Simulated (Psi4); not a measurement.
# DSD-PBEP86/cc-pVTZ (density fitting for correlation) run of AsH3 (arsine)

Aim: the vertical ionisation energy of AsH3 (arsine) at DSD-PBEP86/cc-pVTZ (density fitting for correlation), from 2 runs. 

The results are computed with Psi4 1.11.

3 further runs of the same task are left out: 1 that didn't finish, 2 set aside as unsound or not needed.

**Experimental background.**

The values below, all compiled in reference works, refer to gaseous AsH₃ unless AsD₃ is named. The equilibrium As–H distance from microwave and infrared spectroscopy is 1.511 Å, with an equilibrium H–As–H angle of 92.1° [7]; this geometry is the direct counterpart of an optimised structure. Other compiled distances are 152 pm [6] and 1.5192 ± 0.002 Å, the latter being the lower end of a reported range [5]. Other values for the angle are 91.8° [8] and 91.6° [9]. A rotational constant of 3.723 cm⁻¹ is also listed [15], but it is an old value and lies below the usual B₀, near 3.75 cm⁻¹. The dipole moment is given as 0.22 D [13], which agrees with the usual value, and as 0.20 D [14], which is slightly low. The ⁷⁵As quadrupole coupling constant e²Qq is −160.1 ± 0.4 MHz in AsH₃ and −165.9 ± 0.4 MHz in AsD₃ [13]. Both are old values, and later work on AsH₃ gives a magnitude larger by roughly 2 to 3 MHz, well outside the quoted uncertainty.

The fundamentals of AsH₃ are listed as ν₁ = 2116, ν₂ = 905, ν₃ = 2123 and ν₄ = 1003 cm⁻¹ [13]. A second set, from infrared and Raman spectra of the gas, has ν₁ = 2122, ν₂ = 906 and ν₄ = 1005 cm⁻¹ [12]. For ν₁ the lower value is the closer to modern work, while both values of ν₄ are a few cm⁻¹ too high. For AsD₃ the fundamentals are ν₁ = 1523, ν₂ = 660, ν₃ = 1529 and ν₄ = 714 cm⁻¹ [13]. Anharmonicity matters most for the stretches: harmonic frequencies should lie above the observed ones by roughly 90 cm⁻¹ in AsH₃ and by about half as much in AsD₃. Ultraviolet photoelectron spectroscopy gives two sets of energies for ionisation from the 2a₁ orbital, which leaves the ion in its ²A₁ state. The adiabatic values are 9.89 ± 0.01 and 10.06 ± 0.03 eV, and the vertical ones 10.51 ± 0.01 and 10.58 ± 0.02 eV [11]. The adiabatic pair thus differs by 0.17 eV, far more than the stated uncertainties. For the ²E ion state the adiabatic and vertical energies are 11.9 ± 0.1 and 12.9 ± 0.1 eV [11]. The ultraviolet absorption of the neutral molecule has a maximum at 183 nm [10]. The enthalpy of formation from the elements at 298 K is 15.88 kcal/mol [1], also given as 15.9 kcal/mol [2]; at 0 K it is 17.70 kcal/mol [3]. The standard molar entropy at 298.15 K is 222.78 J/(mol K) [4]. The dissociation energy of the H₂As–H bond is listed as 319.2 kJ/mol [10], which is best read as a bond enthalpy near room temperature. A static well depth would be higher by roughly 20 kJ/mol, mainly because zero-point energy is lost when the bond breaks.

Sources

[1] a printed reference work, on standard thermochemical properties of inorganic compounds
[2] a printed reference work, on standard thermodynamic properties of elements and inorganic compounds
[3] a printed reference work, on standard thermochemical data for arsenic and barium compounds
[4] a printed reference work, on thermodynamic functions of common elements and compounds
[5] a printed reference work, on bonding and structure of organoarsenic and organoantimony compounds
[6] a printed reference work, on bonding and hybridisation in main-group hydrides
[7] a printed reference work, on gas-phase structures of small inorganic molecules
[8] a printed reference work, on bond lengths and angles of gas-phase molecules
[9] a printed reference work, on XH stretching frequencies of simple hydrides
[10] a printed reference work, on structure and properties of AH3 type molecules
[11] a printed reference work, on ultraviolet photoelectron ionization energies of small molecules
[12] a printed reference work, on spectroscopy and analysis of organoarsenic and related compounds
[13] a printed reference work, on properties of arsenic, antimony and bismuth trihydrides
[14] a printed reference work, on dipole moments and liquid properties of inorganic substances
[15] a printed reference work, on rotational constants and geometries of four-atomic molecules

The runs below aren't set against these values.

**1. The molecule**

The species is AsH3 (4 atoms), meant as a singlet with charge 0. SMILES: `[AsH3]`. The shape is that of a PBE0-D4/def2-TZVP optimisation.

Bond lengths: As1–H2 1.522 Å, As1–H3 1.522 Å, As1–H4 1.522 Å. Angles: H2–As1–H3 92.0°, H2–As1–H4 92.0°, H3–As1–H4 92.0°.

**2. A single-point energy at DSD-PBEP86/cc-pVTZ (density fitting for correlation)**

The input, job.dat:

```
memory 1600 mb

molecule {
  0 1
  As    -0.215800     0.487600    -0.346000
  H      0.349900     0.630300     1.059400
  H     -1.068000    -0.705500     0.061100
  H      0.933900    -0.412500    -0.774500
  units angstrom
  symmetry c1
}

set {
  puream true
  e_convergence 1e-09
  d_convergence 1e-08
  scf_type pk
  dft_radial_points 99
  dft_spherical_points 590
  num_frozen_docc 9
}

energy_value, wavefunction = energy("dsd-pbep86/cc-pVTZ", return_wfn=True)
```

Command:

```console
$ psi4 -n 1 job.dat job.out
```

job.out, shortened:

```text
[...]
  Running in c1 symmetry.
[...]
  Nuclear repulsion =   35.153177936618192
[...]
  Multiplicity = 1
[...]
  Nalpha       = 18
  Nbeta        = 18
[...]
    Number of basis functions: 85
[...]
   @RKS iter   1: -2235.81549330444250   -2.64149e+00   2.23683e-02 DIIS/ADIIS
[...]
   @RKS iter  10: -2236.72393955169628   -3.63798e-12   1.50864e-09 DIIS
[...]
    Orbital Energies [Eh]
    ---------------------
    Doubly Occupied:
       1A   -430.227776     2A    -55.439542     3A    -49.431119
       4A    -49.431119     5A    -49.430226     6A     -7.667090
       7A     -5.590078     8A     -5.590078     9A     -5.586073
      10A     -1.946630    11A     -1.946630    12A     -1.942573
      13A     -1.942573    14A     -1.939940    15A     -0.769125
      16A     -0.454339    17A     -0.454335    18A     -0.350236
[...]
  @RKS Final Energy: -2236.72393955169628
   => Energetics <=
    Nuclear Repulsion Energy =             35.1531779366181922
    One-Electron Energy =               -3186.7659466402869839
    Two-Electron Energy =                 938.7343184932542499
    DFT Exchange-Correlation Energy =     -23.8454893412816880
    Empirical Dispersion Energy =           0.0000000000000000
    VV10 Nonlocal Energy =                  0.0000000000000000
    Total Energy =                      -2236.7239395516962759
[...]
 Multipole Moments:
 ------------------------------------------------------------------------------------
     Multipole            Electronic (a.u.)      Nuclear  (a.u.)        Total (a.u.)
 ------------------------------------------------------------------------------------
 L = 1.  Multiply by 2.5417464519 to convert [e a0] to [Debye]
 Dipole X            :         -0.8225362            0.8719188            0.0493826
 Dipole Y            :          1.8585676           -1.9702011           -0.1116335
 Dipole Z            :         -1.3187704            1.3979791            0.0792087
 Magnitude           :                                                    0.1455153
[...]
```

Run time: 12 s. Hardware: 1 thread of Intel Xeon 6975P-C (Granite Rapids), shared host; peak memory 1.7 GiB.

**3. The doublet cation, same level**

The input, job.inp:

```
memory 1600 MB

molecule mol {
  1 2
  As
  H 1 r2
  H 1 r3 2 a3
  H 1 r4 3 a4 2 d4

  r2 = 1.521686
  r3 = 1.521665
  a3 = 91.98507
  r4 = 1.52171
  a4 = 91.98753
  d4 = 92.058
  symmetry c1
}

set {
  reference uks
  puream true
  e_convergence 1e-09
  d_convergence 1e-08
  scf_type pk
  dft_radial_points 99
  dft_spherical_points 590
  num_frozen_docc 9
  maxiter 100
}

E = energy('dsd-pbep86/cc-pVTZ')
```

Command:

```console
$ psi4 -i job.inp -o job.out -n 1
```

job.out, shortened:

```text
[...]
  Running in c1 symmetry.
[...]
  Nuclear repulsion =   35.153178369028240
[...]
  Multiplicity = 2
[...]
  Nalpha       = 18
  Nbeta        = 17
[...]
    Number of basis functions: 85
[...]
   @UKS iter   1: -2235.69051790469166   -2.51652e+00   2.05851e-02 ADIIS/DIIS
[...]
   @UKS iter  11: -2236.35945586049320   -1.27329e-11   7.67656e-09 DIIS
[...]
   @S^2 Observed:                7.538343991E-01
[...]
    Orbital Energies [Eh]
    ---------------------
    Alpha Occupied:
       1A   -430.565188     2A    -55.774758     3A    -49.768484
       4A    -49.765581     5A    -49.765580     6A     -8.004089
       7A     -5.931324     8A     -5.922879     9A     -5.922879
      10A     -2.281872    11A     -2.281721    12A     -2.281721
      13A     -2.275930    14A     -2.275930    15A     -1.085288
      16A     -0.740137    17A     -0.740133    18A     -0.701903
    Alpha Virtual:
      19A     -0.173801    20A     -0.173798    21A     -0.120504
      22A      0.024463    23A      0.028984    24A      0.028985
      25A      0.050364    26A      0.061215    27A      0.061215
[...]
  @UKS Final Energy: -2236.35945586049320
   => Energetics <=
    Nuclear Repulsion Energy =             35.1531783690282396
    One-Electron Energy =               -3175.0536593340825675
    Two-Electron Energy =                 927.3007700690827733
    DFT Exchange-Correlation Energy =     -23.7597449645215129
    Empirical Dispersion Energy =           0.0000000000000000
    VV10 Nonlocal Energy =                  0.0000000000000000
    Total Energy =                      -2236.3594558604927443
[...]
 Multipole Moments:
 ------------------------------------------------------------------------------------
     Multipole            Electronic (a.u.)      Nuclear  (a.u.)        Total (a.u.)
 ------------------------------------------------------------------------------------
 L = 1.  Multiply by 2.5417464519 to convert [e a0] to [Debye]
 Dipole X            :          1.4141290           -1.5351645           -0.1210355
 Dipole Y            :         -1.3641735            1.4809244            0.1167509
 Dipole Z            :         -1.3177533            1.4305289            0.1127756
 Magnitude           :                                                    0.2024814
[...]
```

Wall time 15 s (1 thread of Intel Xeon 6975P-C (Granite Rapids), shared host); peak memory 1.7 GiB.

**4. Summary of results**

At DSD-PBEP86/cc-pVTZ (density fitting for correlation), 9 core orbitals frozen:

```
                                                                quantity           value
                                              singlet AsH3: total energy  -2236.84758 Eh
                         singlet AsH3: HOMO energy (SCF part's orbitals)        -9.53 eV
                         singlet AsH3: LUMO energy (SCF part's orbitals)         2.38 eV
                       singlet AsH3: HOMO–LUMO gap (SCF part's orbitals)        11.91 eV
                                            doublet cation: total energy  -2236.46497 Eh
doublet cation: HOMO energy (SCF part's orbitals) (highest over α and β)       -19.10 eV
 doublet cation: LUMO energy (SCF part's orbitals) (lowest over α and β)       -10.35 eV
                                                    doublet cation: ⟨S²⟩           0.754
                      vertical ionisation energy (to the doublet cation)       10.411 eV
```

In words: Removing an electron at fixed nuclei costs 10.41 eV (240 kcal/mol). The negative HOMO energy of the first species, 9.53 eV, lies 0.88 eV below that difference.
